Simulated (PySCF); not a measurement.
**H2Se (SMILES [SeH2]): B2PLYP/def2-TZVPPD**

What is the vertical electron affinity of H2Se at B2PLYP/def2-TZVPPD? The job is set up through a Python script.

Program for the calculation: PySCF 2.14.0.

4 further runs of the same task are left out: 4 set aside as unsound or not needed. Runs told in other sessions of the task aren't counted.

**What is known from experiment.**

All values here are for gaseous H₂Se and are taken from reference works.

Infrared spectroscopy gives the three fundamentals of the ground state, X ¹A₁: the symmetric stretch ν₁ at 2344.5 cm⁻¹, the bend ν₂ at 1034.2 cm⁻¹ and the antisymmetric stretch ν₃ at 2357.8 cm⁻¹ [1]. The two stretches are thus only 13.3 cm⁻¹ apart. These are observed transitions, not harmonic wavenumbers. Anharmonicity places the stretches roughly 90 cm⁻¹, and the bend roughly 20 cm⁻¹, below the harmonic values that a static calculation yields.

Infrared and microwave spectroscopy together give the ground-state rotational constants A₀ = 8.1703 cm⁻¹, B₀ = 7.7272 cm⁻¹ and C₀ = 3.9013 cm⁻¹ [1]. They are averaged over the zero-point vibration, which makes C₀ slightly smaller than the constant of the equilibrium geometry. The same techniques give a ground-state H–Se–H angle of 91° [1].

Other compiled structural data agree closely with this angle, at 91.0° [3] and 90.6° [5]. The Se–H bond length is listed as 1.46 Å [3] and as 1.47 Å [4]; the longer figure is an old one, and the usual length is 1.46 Å. The compiled angles and lengths describe the geometry well enough for a general check, but they are not a fine test of a calculated structure.

Ultraviolet absorption shows a diffuse A–X band with its maximum at 1970 Å [1], or about 6.3 eV. This is the position of greatest absorption, not the origin of the electronic transition. Rydberg series in the ultraviolet converge to a first ionisation potential of 9.881 eV [1]. Another compiled value for the first ionisation energy is 9.892 ± 0.005 eV [2], higher by 0.011 eV, or about twice the quoted uncertainty.

For the electric dipole moment, a compiled value of 0.4 D [3] is old and coarse. It is well below the usual value of about 0.63 D and is a poor reference for a calculated moment.

Sources

[1] a printed reference work, on molecular constants of electronic states of triatomic hydrides
[2] a printed reference work, on ionisation energies of gas-phase atoms and small molecules
[3] a printed reference work, on dipole moments and bond data of small molecules
[4] a printed reference work, on XH stretching frequencies of simple hydrides
[5] a printed reference work, on bond lengths and angles of gas-phase molecules

The runs below aren't set against these values.

**1. The molecule**

H2Se has 3 atoms, charge 0, and is taken as a singlet. SMILES: `[SeH2]`. Geometry: a GFN2-xTB relaxation, a rough one for these elements and not checked as a minimum.

Bond lengths: Se1–H2 1.438 Å, Se1–H3 1.438 Å. Angles: H2–Se1–H3 91.2°.

**2. The energy at B2PLYP/def2-TZVPPD**

Input file geometry.xyz:

```xyz
3
H2Se
Se     0.549910    -0.269430     0.274820
H      0.044450     1.070610     0.141020
H     -0.594360    -0.801190    -0.415830
```

Input file input.py:

```python
from pyscf import gto, dft, mp

system = gto.M(
    atom='geometry.xyz',
    verbose=3,
    max_memory=1860,
    basis='def2-tzvppd',
    spin=0,
)

mf = dft.RKS(system)
mf.xc = '0.53*HF + 0.47*B88, 0.73*LYP'
mf.grids.level = 5
mf.conv_tol = 1e-10
mf.kernel()
if not mf.converged:
    mf = mf.newton().run(mf.mo_coeff, mf.mo_occ)

pt = mp.MP2(mf, frozen=9).run()
etot = mf.e_tot + 0.27 * pt.e_corr
print('PT2 part  %.8f' % (0.27 * pt.e_corr))
print('E = %.10f Eh' % etot)
```

On the command line:

```console
$ OMP_NUM_THREADS=1 python input.py
```

Log:

```text
converged SCF energy = -2402.27562273494
E(RMP2) = -2402.62030165553  E_corr = -0.344678920596873
E(SCS-RMP2) = -2402.60651220249  E_corr = -0.330889467550393
PT2 part  -0.09306331
E = -2402.3686860435 Eh
```

Wall time 7.2 s (1 thread of Arm Neoverse V1, shared host); peak memory 0.42 GiB.

**3. The doublet anion at the same level**

Input file job.py:

```python
from pyscf import gto, dft, mp

system = gto.M(
    atom='''
Se   0.549910  -0.269430   0.274820
H    0.044450   1.070610   0.141020
H   -0.594360  -0.801190  -0.415830
''',
    max_memory=1860,
    charge=-1,
    verbose=4,
    basis='def2-tzvppd',
    spin=1,
)

ks = dft.UKS(system)
ks.xc = '0.53*HF + 0.47*B88, 0.73*LYP'
ks.conv_tol = 1e-10
ks.grids.level = 5
ks.kernel()
if not ks.converged:
    ks = ks.newton().run(ks.mo_coeff, ks.mo_occ)

pt = mp.MP2(ks, frozen=9).run()
energy = ks.e_tot + 0.27 * pt.e_corr
print('PT2 part  %.8f' % (0.27 * pt.e_corr))
print(f'total energy: {energy:.8f} hartree')
```

On the command line:

```console
$ OMP_NUM_THREADS=1 python job.py
```

Log:

```text
PySCF version 2.14.0

[INPUT] num. atoms = 3
[INPUT] num. electrons = 37
[INPUT] charge = -1
[INPUT] spin (= nelec alpha-beta = 2S) = 1
[INPUT] symmetry False subgroup None
[INPUT] Mole.unit = angstrom
[INPUT] Symbol           X                Y                Z      unit          X                Y                Z       unit  Magmom
[INPUT]  1 Se     0.549910000000  -0.269430000000   0.274820000000 AA    1.039179293160  -0.509148909742   0.519334533553 Bohr   0.0
[INPUT]  2 H      0.044450000000   1.070610000000   0.141020000000 AA    0.083998326237   2.023159686221   0.266489178086 Bohr   0.0
[INPUT]  3 H     -0.594360000000  -0.801190000000  -0.415830000000 AA   -1.123177619396  -1.514029673740  -0.785804814378 Bohr   0.0

nuclear repulsion = 25.2735687784135
number of shells = 33
number of NR pGTOs = 150
number of NR cGTOs = 91
basis = def2-tzvppd
ecp = {}

[... 36 lines left out ...]
WARN: HOMO 0.00395019569993833 >= LUMO 0.00395019569993613
[... 58 lines left out ...]
converged SCF energy = -2402.22571110913  <S^2> = 0.75089725  2S+1 = 2.0008971
[... 1 line left out ...]
******** <class 'pyscf.mp.ump2.UMP2'> ********
nocc = (np.int64(10), np.int64(9)), nmo = (82, 82)
frozen orbitals 9
E(UMP2) = -2402.59209338742  E_corr = -0.366382278283588
E(SCS-UMP2) = -2402.57359659059  E_corr = -0.347885481455188
E_corr(same-spin) = -0.105892214405905
E_corr(oppo-spin) = -0.260490063877683
PT2 part  -0.09892322
total energy: -2402.32463432 hartree
```

Run time: 17 s. Hardware: 1 thread of Arm Neoverse V1, shared host; peak memory 0.44 GiB.

**4. Summary of results**

Level: B2PLYP/def2-TZVPPD, 9 core orbitals frozen.

| quantity | value |
| --- | --- |
| singlet H2Se: total energy | -2402.36869 Eh |
| singlet H2Se: dipole moment (SCF part) | 0.74 D |
| singlet H2Se: HOMO energy (SCF part's orbitals) | -8.12 eV |
| singlet H2Se: LUMO energy (SCF part's orbitals) | 0.57 eV |
| singlet H2Se: HOMO–LUMO gap (SCF part's orbitals) | 8.69 eV |
| doublet anion: total energy | -2402.32463 Eh |
| doublet anion: HOMO energy (SCF part's orbitals) (highest over α and β) | 2.18 eV |
| doublet anion: LUMO energy (SCF part's orbitals) (lowest over α and β) | 4.07 eV |
| doublet anion: ⟨S²⟩ | 0.751 |
| vertical electron affinity (to the doublet anion) | -1.199 eV |

What this shows: The anion lies 1.20 eV (116 kJ/mol) above the neutral: the electron isn't bound at this level, and such a value depends on the basis. The HOMO (doublet anion) lies at positive energy, 2.18 eV, from the functional's self-interaction, a short basis or an electron that isn't bound; only total energies against the neutral tell.
